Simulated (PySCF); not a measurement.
# BrF (bromine fluoride) at B2PLYP/cc-pVTZ

Aim: the vertical ionisation energy of BrF (bromine fluoride) at B2PLYP/cc-pVTZ, from 2 runs. 

The calculation is run with PySCF 2.14.0.

7 further runs of the same task are left out: 7 set aside as unsound or not needed.

**What is known from experiment.**

All values here are compiled ones for gaseous BrF, better suited to checking a calculation broadly than to fine tests.

The bond length is given as 1.76 Å, mainly from molecular spectroscopy [4], and as 1.7556 Å [5]. The second is an older value, slightly below the usual equilibrium length of 1.76 Å, so its last two digits should carry little weight.

The bond dissociation energy is 59.4 kcal/mol at 298 K [9]. The same figure recurs elsewhere [10][11] and counts once; it is old, and some later compilations give more. A static calculation without spin-orbit coupling should come out roughly 4 kcal/mol higher, mostly because of the splitting in atomic bromine. Zero-point energy, about 1 kcal/mol, is nearly cancelled by the thermal correction to 298 K.

The formation enthalpy is −58.6 kJ/mol at 298.15 K [1], −12.1 ± 0.4 kcal/mol (about −51 kJ/mol) at 0 K [3], and −93.8 kJ/mol in another compilation [2]. The first two agree once the heat content of the elements, chiefly condensed bromine, is allowed for. Combined with the enthalpies of the gaseous atoms, −58.6 kJ/mol also reproduces the dissociation energy above, whereas −93.8 kJ/mol would require a bond stronger by some 35 kJ/mol and is doubtful.

The dipole moment is listed as 1.42 D [6] and 1.29 D [7]. The lower figure is an old microwave value, and later measurements support the higher.

The ⁷⁹Br quadrupole coupling is 1089.0 MHz in magnitude [8], an old value that tests the size of the computed field gradient but not its sign.

Sources

[1] a printed reference work, on standard electrode potentials and thermochemical data tables
[2] a printed reference work, on standard thermodynamic properties of inorganic substances
[3] a printed reference work, on enthalpies of formation of small gas molecules
[4] a printed reference work, on bond energies and bond lengths of simple molecules
[5] a printed reference work, on bond force constants and lengths of diatomic molecules
[6] a printed reference work, on molecular shape, bond polarity and dipole moments
[7] a printed reference work, on preparation and properties of halogen fluorides
[8] a printed reference work, on nuclear quadrupole coupling in diatomic halides
[9] a printed reference work, on bond dissociation energies of gaseous molecules
[10] a printed reference work, on lone pairs, electronegativity and diatomic bond energies
[11] a printed reference work, on thermodynamic properties of gaseous interhalogen compounds

This is context; the session makes no direct comparison.

## Step 1: Starting point

BrF has 2 atoms, charge 0, and is taken as a singlet. SMILES: `FBr`. Geometry: relaxed at GFN2-xTB.

Bond lengths: F1–Br2 1.800 Å.

## Step 2: A single-point energy at B2PLYP/cc-pVTZ

The input, run.py:

```python
from pyscf import gto, dft, mp

mol = gto.M(
    atom='''
F      0.000000     0.000000     0.000000
Br     0.000000     0.000000     3.401394
''',
    verbose=3,
    spin=0,
    basis='cc-pvtz',
    unit='bohr',
    max_memory=1860,
)

calc0 = dft.RKS(mol)
calc0.xc = '0.53*HF + 0.47*B88, 0.73*LYP'
calc0.grids.level = 5
calc0.conv_tol = 1e-10
calc0.kernel()
if not calc0.converged:
    calc0 = calc0.newton().run(calc0.mo_coeff, calc0.mo_occ)

pt = mp.MP2(calc0, frozen=10).run()
e_final = calc0.e_tot + 0.27 * pt.e_corr
print('PT2 part  %.8f' % (0.27 * pt.e_corr))
print('E = %.10f Eh' % e_final)
```

Launch:

```
$ OMP_NUM_THREADS=1 python run.py
```

Output:

```text
converged SCF energy = -2673.41151432792
E(RMP2) = -2673.99001269466  E_corr = -0.578498366741234
E(SCS-RMP2) = -2673.96944959192  E_corr = -0.557935263995008
PT2 part  -0.15619456
E = -2673.5677088869 Eh
```

It took 5.1 s on 1 thread of Intel Xeon 6975P-C (Granite Rapids), shared host; peak memory 0.34 GiB.

## Step 3: The doublet cation, same level

The input, input.py:

```python
from pyscf import gto, dft, mp

molecule = gto.M(
    atom='F 0.000000 0.000000 0.000000; Br 0.000000 0.000000 1.799940',
    basis='cc-pvtz',
    verbose=3,
    max_memory=1860,
    spin=1,
    charge=1,
)

ks = dft.UKS(molecule)
ks.xc = '0.53*HF + 0.47*B88, 0.73*LYP'
ks.conv_tol = 1e-10
ks.grids.level = 5
ks.kernel()
if not ks.converged:
    ks = ks.newton().run(ks.mo_coeff, ks.mo_occ)

pt = mp.MP2(ks, frozen=10).run()
e_final = ks.e_tot + 0.27 * pt.e_corr
print('PT2 part  %.8f' % (0.27 * pt.e_corr))
print('E(%s) = %.9f' % ('B2PLYP', e_final))
```

Launch:

```
$ OMP_NUM_THREADS=1 python input.py
```

Output:

```text
WARN: HOMO -0.32850876966676 >= LUMO -0.328508769666761

converged SCF energy = -2672.97888148109  <S^2> = 0.75587931  2S+1 = 2.0058707
E(UMP2) = -2673.5446890938  E_corr = -0.565807612706599
E(SCS-UMP2) = -2673.52357322168  E_corr = -0.544691740585786
PT2 part  -0.15276806
E(B2PLYP) = -2673.131649537
```

Wall time 9 s (1 thread of Intel Xeon 6975P-C (Granite Rapids), shared host); peak memory 0.35 GiB.

## Step 4: What came out

Level: B2PLYP/cc-pVTZ, 10 core orbitals frozen.

| quantity | value |
| --- | --- |
| singlet BrF: total energy | -2673.56771 Eh |
| singlet BrF: dipole moment (SCF part) | 1.69 D |
| singlet BrF: HOMO energy (SCF part's orbitals) | -10.23 eV |
| singlet BrF: LUMO energy (SCF part's orbitals) | -2.10 eV |
| singlet BrF: HOMO–LUMO gap (SCF part's orbitals) | 8.13 eV |
| doublet cation: total energy | -2673.13165 Eh |
| doublet cation: HOMO energy (SCF part's orbitals) (highest over α and β) | -19.06 eV |
| doublet cation: LUMO energy (SCF part's orbitals) (lowest over α and β) | -13.34 eV |
| doublet cation: ⟨S²⟩ | 0.756 |
| vertical ionisation energy (to the doublet cation) | 11.866 eV |

Removing an electron at fixed nuclei costs 11.87 eV (1145 kJ/mol). The negative HOMO energy of the first species, 10.23 eV, lies 1.64 eV below that difference.
